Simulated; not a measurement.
# SiH2 (SMILES [H][Si][H]): levels of theory compared

Wanted: a comparison of 6 runs (HF/3-21G, B3LYP/cc-pVDZ, PBE0/cc-pVDZ, SVWN5/cc-pVDZ, RPA@PBE/3-21G, FCI/3-21G) of SiH2. 

The calculation is run with an electronic-structure code.

61 further runs of the same task are left out: 61 set aside as unsound or not needed.

**What is known from experiment.**

Silylene is a bent molecule with a singlet ground state, in which silicon keeps a lone pair of largely s character and binds the two hydrogens mainly through its p orbitals, so that the H–Si–H angle lies close to a right angle. Reference works give this angle as 92.5° [1] and, for the effective r₀ structure, 92.1° [4]; the Si–H bond length is given as 0.1516 nm [1].

The compiled rotational constants of the ground vibrational level are A₀ = 8.096 cm⁻¹, B₀ = 7.021 cm⁻¹ and C₀ = 3.700 cm⁻¹ [4]. Zero-point motion lowers them slightly, by roughly 2% or less, from the constants of the static equilibrium geometry.

The lone pair also governs the lowest singlet excitation, Ã ¹B₁ ← X̃¹A₁, which promotes one of its electrons into the empty out-of-plane p orbital. Laser-induced fluorescence in silane or disilane plasmas uses excitation at 580 nm [5]. This wavelength pumps a single vibronic band, and is neither an absorption maximum nor a vertical excitation energy.

For the energy of forming the molecule from the elements, a reference work gives an enthalpy of 273 ± 2 kJ/mol for the singlet at 298 K [3]. Older compiled values are lower: kinetic work is quoted at 243, 248, 254 ± 5 and 256 ± 5 kJ/mol [1], and another compilation gives 245.2 ± 15 kJ/mol at 298 K [2]. Later work supports a value near 273 kJ/mol, which is therefore the one to set beside a calculation. The comparison requires the singlet state, since the triplet lies well above it. As compiled figures, these values suit a general check of structure and energetics better than a fine test of method.

Sources

[1] a printed reference work, on structures and heats of formation of silylenes
[2] a printed reference work, on heats of formation of free radicals
[3] a printed reference work, on enthalpies of formation of free radicals
[4] a printed reference work, on rotational constants and geometry of small molecules
[5] a printed reference work, on laser-induced fluorescence detection of plasma species

This is context; the session makes no direct comparison.

**1. The system as given**

SiH2: 3 atoms, total charge 0, spin state singlet. SMILES: `[H][Si][H]`. The H3–Si1 distance was set to 3.713 Å, away from the relaxed value. At this shape a bond of the SMILES string is far longer than usual.

Bond lengths: Si1–H2 1.486 Å.

**2. The energy at HF/3-21G (run 1)**

Input file run.yaml:

```yaml
crystal:
  periodic: [false, false, false]
  atoms:
    - {symbol: Si, position_ang: [1.686188, -0.062654, -2.116653]}
    - {symbol: H, position_ang: [2.791198, -0.074504, -1.123543]}
    - {symbol: H, position_ang: [-1.115450, 0.028170, 0.318290]}
basis:
  gaussian:
    orbitals: 3-21G.json
total_charge: 0
hamiltonian:
  xc: hf
accuracy: high
```

The basis set 3-21G is read from a file made from the Basis Set Exchange's data (not shown).

Command:

```sh
dft run run.yaml --threads 1 --pin off --max-ram 2610MiB --events-out events.jsonl --progress --plain --runs-dir runs
```

What it wrote:

```text
Warning: RAYON_NUM_THREADS=1 ignored (pool sized by the plan → 1); use --threads N
Functional definition: HF
  name "HF"
  exchange = exact_x
  correlation = 0
316 factors; integrals over basis functions are off by at most 2.9e-9 eV
mean field evaluation 1: about -7842.0115 eV, gradient 1.4e1 eV
mean field evaluation 2: about -7842.0109 eV, gradient 1.4e1 eV
mean field evaluation 4: about -7844.6981 eV, gradient 1.6e0 eV
mean field evaluation 8: about -7844.7280 eV, gradient 5.3e-4 eV
mean field evaluation 16: about -7842.5050 eV, gradient 1.1e0 eV
mean field -7844.72804941 eV, -288.2884384681 hartree, gradient 4.5e-8 eV, S^2 0.000000; 0 other end points of the search recorded, 0 dependent functions left out
reference -7844.72804941 eV, -288.2884384681 hartree; 8, 8 occupied and 9, 9 virtual orbitals, 316 factors
Total energy: -7844.72804941 eV, -288.2884384681 hartree
```

Wall time 0.1 s (1 thread of Arm Neoverse V1, shared host).

**3. The energy at B3LYP/cc-pVDZ (run 2)**

Changes to run.yaml since step 2:

```diff
@@ -8,6 +8,5 @@
   gaussian:
-    orbitals: 3-21G.json
-total_charge: 0
+    orbitals: cc-pVDZ
 hamiltonian:
-  xc: hf
+  xc: {name: B3LYP}
 accuracy: high
```

Command:

```sh
dft run run.yaml --threads 1 --pin off --max-ram 2610MiB --events-out events.jsonl --progress --plain --runs-dir runs
```

What it wrote:

```text
Warning: RAYON_NUM_THREADS=1 ignored (pool sized by the plan → 1); use --threads N
Functional definition: B3LYP
  name "B3LYP"
  parameter a0 = 0.2
  parameter ax = 0.72
  parameter ac = 0.81
  exchange = (1 - a0 - ax)*slater_x + ax*b88_x + a0*exact_x
  correlation = (1 - ac)*vwn_rpa_c + ac*lyp_c
508 factors; integrals over basis functions are off by at most 2.8e-9 eV
mean field evaluation 1: about -7900.0660 eV, gradient 1.8e1 eV
mean field evaluation 2: about -7890.5493 eV, gradient 2.8e1 eV
mean field evaluation 4: about -7896.8952 eV, gradient 2.7e1 eV
mean field evaluation 8: about -7904.3167 eV, gradient 3.1e-4 eV
mean field evaluation 16: about -7893.5845 eV, gradient 1.5e1 eV
mean field -7904.31668648 eV, -290.4782804898 hartree, gradient 1.9e-8 eV, S^2 0.000000; 1 other end points of the search recorded, 0 dependent functions left out
reference -7904.31672056 eV, -290.4782817422 hartree; 8, 8 occupied and 20, 20 virtual orbitals, 508 factors
Total energy: -7904.31672056 eV, -290.4782817422 hartree
```

Wall time 0.97 s (1 thread of Arm Neoverse V1, shared host).

**4. A single-point energy at PBE0/cc-pVDZ (run 3)**

Input file input.yaml:

```yaml
crystal:
  periodic: [false, false, false]
  atoms:
    - symbol: Si
      position_ang: [1.686188, -0.062654, -2.116653]
    - symbol: H
      position_ang: [2.791198, -0.074504, -1.123543]
    - symbol: H
      position_ang: [-1.115450, 0.028170, 0.318290]
basis:
  gaussian: {orbitals: cc-pVDZ}
hamiltonian: {xc: pbe0}
accuracy: high
```

Command:

```sh
dft run input.yaml --threads 1 --pin off --max-ram 2610MiB --events-out events.jsonl --progress --plain --runs-dir runs
```

What it wrote:

```text
Warning: RAYON_NUM_THREADS=1 ignored (pool sized by the plan → 1); use --threads N
Functional definition: PBE0
  name "PBE0"
  parameter a = 0.25
  parameter kappa = 0.804
  parameter beta = 0.06672455060314922
  exchange = (1 - a)*pbe_x(kappa = kappa, mu = beta*pi^2/3) + a*exact_x
  correlation = pbe_c(beta = beta)
508 factors; integrals over basis functions are off by at most 2.8e-9 eV
mean field evaluation 1: about -7895.9886 eV, gradient 1.8e1 eV
mean field evaluation 2: about -7886.7053 eV, gradient 2.7e1 eV
mean field evaluation 4: about -7893.2944 eV, gradient 2.5e1 eV
mean field evaluation 8: about -7899.9426 eV, gradient 8.0e-4 eV
mean field evaluation 16: about -7897.0027 eV, gradient 1.7e1 eV
mean field -7899.94257889 eV, -290.3175350008 hartree, gradient 4.0e-8 eV, S^2 0.000000; 1 other end points of the search recorded, 0 dependent functions left out
reference -7899.94258094 eV, -290.3175350762 hartree; 8, 8 occupied and 20, 20 virtual orbitals, 508 factors
Total energy: -7899.94258094 eV, -290.3175350762 hartree
```

Run time: 0.91 s. Hardware: 1 thread of Arm Neoverse V1, shared host.

Runs 4 to 5 aren't shown in full; the table further down has their settings and results.

**5. The energy at FCI/3-21G (run 6)**

Input file input.yaml:

```yaml
crystal:
  periodic: [false, false, false]
  atoms:
    - {symbol: Si, position_ang: [1.686188, -0.062654, -2.116653]}
    - {symbol: H, position_ang: [2.791198, -0.074504, -1.123543]}
    - {symbol: H, position_ang: [-1.115450, 0.028170, 0.318290]}
basis:
  gaussian: {orbitals: 3-21G.json}
correlation: {method: fci, frozen_orbitals: {H: 0, Si: 5}}
accuracy: high
```

The basis set 3-21G is read from a file made from the Basis Set Exchange's data (not shown).

Command:

```sh
dft run input.yaml --threads 1 --pin off --max-ram 2610MiB --events-out events.jsonl --progress --plain --runs-dir runs
```

What it wrote (excerpt; [...] marks lines left out):

```text
Warning: RAYON_NUM_THREADS=1 ignored (pool sized by the plan → 1); use --threads N
[... 2 set-up lines as earlier in the session ...]
[...]
316 factors; integrals over basis functions are off by at most 2.9e-9 eV
[...]
mean field -7844.72804941 eV, -288.2884384681 hartree, gradient 4.5e-8 eV, S^2 0.000000; 3 other end points of the search recorded, 0 dependent functions left out; unrestricted orbitals would lower it
determinant -7844.72804941 eV, -288.2884384681 hartree, with singles and doubles -7848.50013758 eV, -288.4270601517 hartree
determinant -7842.50997035 eV, -288.2069255662 hartree, with singles and doubles -7847.27398491 eV, -288.3819998721 hartree
unrestricted determinant -7847.85292426 eV, -288.4032755010 hartree, S^2 0.9881
5 core orbitals not correlated: weight in the atoms' cores, before any rotation towards them, 1.000 or more for the frozen orbitals, at most 0.000 for the correlated occupied ones
reference -7844.72804941 eV, -288.2884384681 hartree; 3, 3 occupied and 9, 9 virtual orbitals, 316 factors
state -7849.14769379 eV, -288.4508574035 hartree
Total energy: -7849.14769379 eV, -288.4508574035 hartree
```

It took 0.54 s on 1 thread of Arm Neoverse V1, shared host.

**6. Overview of the runs**

```
run          level  frozen core orbitals  energy (Eh)  wall time
  1       HF/3-21G                     –  -288.288438      0.1 s
  2  B3LYP/cc-pVDZ                     –  -290.478282     0.97 s
  3   PBE0/cc-pVDZ                     –  -290.317535     0.91 s
  4  SVWN5/cc-pVDZ                     –  -289.271775     0.66 s
  5  RPA@PBE/3-21G                     5  -288.476462     0.89 s
  6      FCI/3-21G                     5  -288.450857     0.54 s
```

**7. Outcome**

| quantity | value |
| --- | --- |
| run 6: total energy | -288.45086 Eh |
| run 6: correlation energy (5 core orbitals frozen) | -162.4 mEh |

**Reading.** Against full CI in this basis: HF +162.4 mEh. Totals of different functionals can't be ranked against each other. In run 5 the log says that unrestricted orbitals would lower the reference, so the values rest on an unstable closed-shell determinant (other closed-shell runs at this shape may share the fault). In runs 1, 2, 3, 4, 5 a closed-shell determinant meets a far-stretched bond, which it describes badly. All runs together took 4.1 s, the longest 0.97 s.
